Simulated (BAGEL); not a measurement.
# HF/STO-3G (density fitting with cc-pvqz-jkfit) run of AlCl3 (aluminium trichloride (monomer))

What is the vertical singlet–triplet gap of AlCl3 (aluminium trichloride (monomer)) at HF/STO-3G (density fitting with cc-pvqz-jkfit)? 

Program for the calculation: BAGEL 1.2.2.

2 further runs of the same task are left out: 2 set aside as unsound or not needed.

**Experimental background.**

The AlCl₃ monomer is a planar molecule of D₃h symmetry, in which three equivalent polar Al–Cl bonds surround an aluminium atom that is short of an electron pair and therefore readily forms the chlorine-bridged dimer Al₂Cl₆.

For the length of these bonds, one reference work gives 2.063 Å from gas electron diffraction [5] and another gives 206.8 pm (2.068 Å) [4], a difference of 0.005 Å. The electron-diffraction distance is averaged over thermal vibration and so exceeds the equilibrium distance of a static calculation, by roughly 0.01 Å.

The valence orbitals appear in the gas-phase photoelectron spectrum, for which a reference work lists six bands. The first four, at 12.01, 12.47, 12.73 and 13.33 eV, are assigned to chlorine π orbitals, and the last two, at 14.04 and 15.97 eV, to σ-bonding orbitals [3]. This count matches the symmetry: in D₃h the six chlorine π orbitals form four levels, two of them doubly degenerate, and the three σ-bonding orbitals form two levels, one of them doubly degenerate. The π bands span 1.32 eV, and the two σ bands lie 1.93 eV apart.

The enthalpy of formation of the gaseous monomer from the elements is given in compilations as −584.50 kJ/mol [1] and −583.2 kJ/mol [2], which differ by 1.3 kJ/mol. Both refer to one mole of AlCl₃ units as separate molecules, so the energy released on dimerisation is not included.

Sources

[1] a printed reference work, on thermochemical data of aluminium and boron compounds
[2] a printed reference work, on standard thermodynamic data of inorganic compounds
[3] a printed reference work, on photoelectron spectra of gaseous metal halides and oxides
[4] a printed reference work, on bond lengths and angles of period 3 molecules
[5] a printed reference work, on gas-phase structures of small inorganic molecules

This is context; the session makes no direct comparison.

## (1) Starting point

The species is AlCl3 (4 atoms), meant as a singlet with charge 0. SMILES: `Cl[Al](Cl)Cl`. The coordinates come from a PBE0-D4/def2-TZVP relaxation.

Bond lengths: Cl1–Al2 2.069 Å, Al2–Cl3 2.069 Å, Al2–Cl4 2.069 Å. Angles: Cl1–Al2–Cl3 120.0°, Cl1–Al2–Cl4 120.0°, Cl3–Al2–Cl4 120.0°.

## (2) A single-point energy at HF/STO-3G (density fitting with cc-pvqz-jkfit)

Input file input.json:

```json
{ "bagel": [

{
  "title": "molecule",
  "basis": "sto-3g",
  "df_basis": "cc-pvqz-jkfit",
  "angstrom": "true",
  "geometry": [
    { "atom": "Cl", "xyz": [   -1.135050,   -0.108440,    1.726210 ] },
    { "atom": "Al", "xyz": [    0.000010,    0.000000,   -0.000020 ] },
    { "atom": "Cl", "xyz": [    1.741960,   -1.104030,   -0.163630 ] },
    { "atom": "Cl", "xyz": [   -0.606920,    1.212480,   -1.562570 ] }
  ]
},
{ "title": "hf" },
{ "title": "print", "file": "orbitals.molden", "orbitals": "true" }

]}
```

Launch:

```sh
BAGEL_NUM_THREADS=1 BAGEL input.json > input.out
```

Output:

```text
* using 1 threads per process

  ===============================================================
  ===============================================================

  *** Geometry ***

  { "atom" : "Cl", "xyz" : [     -2.144934,     -0.204922,      3.262064 ] },
  { "atom" : "Al", "xyz" : [      0.000019,      0.000000,     -0.000038 ] },
  { "atom" : "Cl", "xyz" : [      3.291827,     -2.086314,     -0.309216 ] },
  { "atom" : "Cl", "xyz" : [     -1.146913,      2.291255,     -2.952829 ] },

  Number of auxiliary basis functions:      592

  Since a DF basis is specified, we compute 2- and 3-index integrals:
    o Being stored without compression. Storage requirement is 0.006 GB

  Number of basis functions:       36
  Number of electrons      :       64

    * METHOD: MOLECULE                             0.29

  *** RHF ***

  === Nuclear Repulsion ===
   297.6239892621

      * DIIS with orbital gradients will be used.

  === RHF iteration (sto-3g) ===
      0      -1602.93048011          0.01225731           0.07
      1      -1603.02455788          0.00217730           0.06
      2      -1603.02658181          0.00023140           0.05
      3      -1603.02662924          0.00002993           0.05
      4      -1603.02663012          0.00000334           0.06
      5      -1603.02663012          0.00000088           0.06
      6      -1603.02663013          0.00000007           0.06
      7      -1603.02663013          0.00000001           0.06
      8      -1603.02663013          0.00000000           0.06
    * SCF iteration converged.

    * Permanent dipole moment:
           (   -0.000045,     0.000010,     0.000077) a.u.

    * METHOD: HF                                   0.62

    * METHOD: PRINT                                0.01

  ===============================================================
```

It took 1.5 s on 1 thread of AMD EPYC 7R43 (Zen 3), shared host; peak memory 0.081 GiB.

## (3) The triplet

Input file calc.json:

```json
{ "bagel" : [

{
  "title" : "molecule",
  "basis" : "sto-3g",
  "df_basis" : "cc-pvqz-jkfit",
  "angstrom" : true,
  "geometry" : [
    { "atom" : "Cl", "xyz" : [      -1.135050,      -0.108440,       1.726210 ] },
    { "atom" : "Al", "xyz" : [       0.000010,       0.000000,      -0.000020 ] },
    { "atom" : "Cl", "xyz" : [       1.741960,      -1.104030,      -0.163630 ] },
    { "atom" : "Cl", "xyz" : [      -0.606920,       1.212480,      -1.562570 ] }
  ]
},

{
  "title" : "uhf",
  "charge" : 0,
  "nopen" : 2
},

{
  "title" : "print",
  "file" : "orbitals.molden",
  "orbitals" : true
}

]}
```

Launch:

```sh
BAGEL_NUM_THREADS=1 BAGEL calc.json > calc.out
```

Output:

```text
* using 1 threads per process

  ===============================================================
  ===============================================================

  *** Geometry ***

  { "atom" : "Cl", "xyz" : [     -2.144934,     -0.204922,      3.262064 ] },
  { "atom" : "Al", "xyz" : [      0.000019,      0.000000,     -0.000038 ] },
  { "atom" : "Cl", "xyz" : [      3.291827,     -2.086314,     -0.309216 ] },
  { "atom" : "Cl", "xyz" : [     -1.146913,      2.291255,     -2.952829 ] },

  Number of auxiliary basis functions:      592

  Since a DF basis is specified, we compute 2- and 3-index integrals:
    o Being stored without compression. Storage requirement is 0.006 GB

  Number of basis functions:       36
  Number of electrons      :       64

    * METHOD: MOLECULE                             0.29

  *** Open-shell HF ***

  === Nuclear Repulsion ===
   297.6239892621

      * DIIS with orbital gradients will be used.

  === UHF iteration (sto-3g) ===
      0      -1602.65316360          0.01361395           0.10
      1      -1602.68315098          0.00146286           0.11
      2      -1602.68349965          0.00018955           0.11
      3      -1602.68352029          0.00004628           0.11
      4      -1602.68352193          0.00000687           0.11
      5      -1602.68352196          0.00000137           0.11
      6      -1602.68352196          0.00000146           0.11
      7      -1602.68352196          0.00000116           0.10
      8      -1602.68352196          0.00000015           0.11
      9      -1602.68352196          0.00000005           0.10
     10      -1602.68352196          0.00000004           0.10
     11      -1602.68352196          0.00000004           0.10
     12      -1602.68352196          0.00000003           0.12
     13      -1602.68352196          0.00000002           0.10
     14      -1602.68352196          0.00000002           0.10
     15      -1602.68352196          0.00000002           0.10
     16      -1602.68352196          0.00000002           0.10
     17      -1602.68352196          0.00000001           0.09
    * SCF iteration converged.

    * S^2 (UHF) is 2.0036

    * Permanent dipole moment:
           (   -0.000071,    -0.000149,    -0.000107) a.u.

    * METHOD: UHF                                  2.02

    * METHOD: PRINT                                0.01

  ===============================================================
```

Wall time 2.8 s (1 thread of AMD EPYC 7R43 (Zen 3), shared host); peak memory 0.081 GiB.

## (4) Outcome

Level: HF/STO-3G (density fitting with cc-pvqz-jkfit).

| quantity | value |
| --- | --- |
| singlet: total energy | -1603.02663 Eh |
| singlet: dipole moment | 0.00 D |
| singlet: HOMO energy | -11.14 eV |
| singlet: LUMO energy | 5.73 eV |
| singlet: HOMO–LUMO gap | 16.88 eV |
| triplet: total energy | -1602.68352 Eh |
| triplet: dipole moment | 0.00 D |
| triplet: ⟨S²⟩ | 2.004 |
| vertical energy of the triplet above the singlet | 9.336 eV |

At this shape the triplet lies 9.34 eV (901 kJ/mol) above the singlet. In a minimal basis such a difference can be off by several eV, whatever the method.
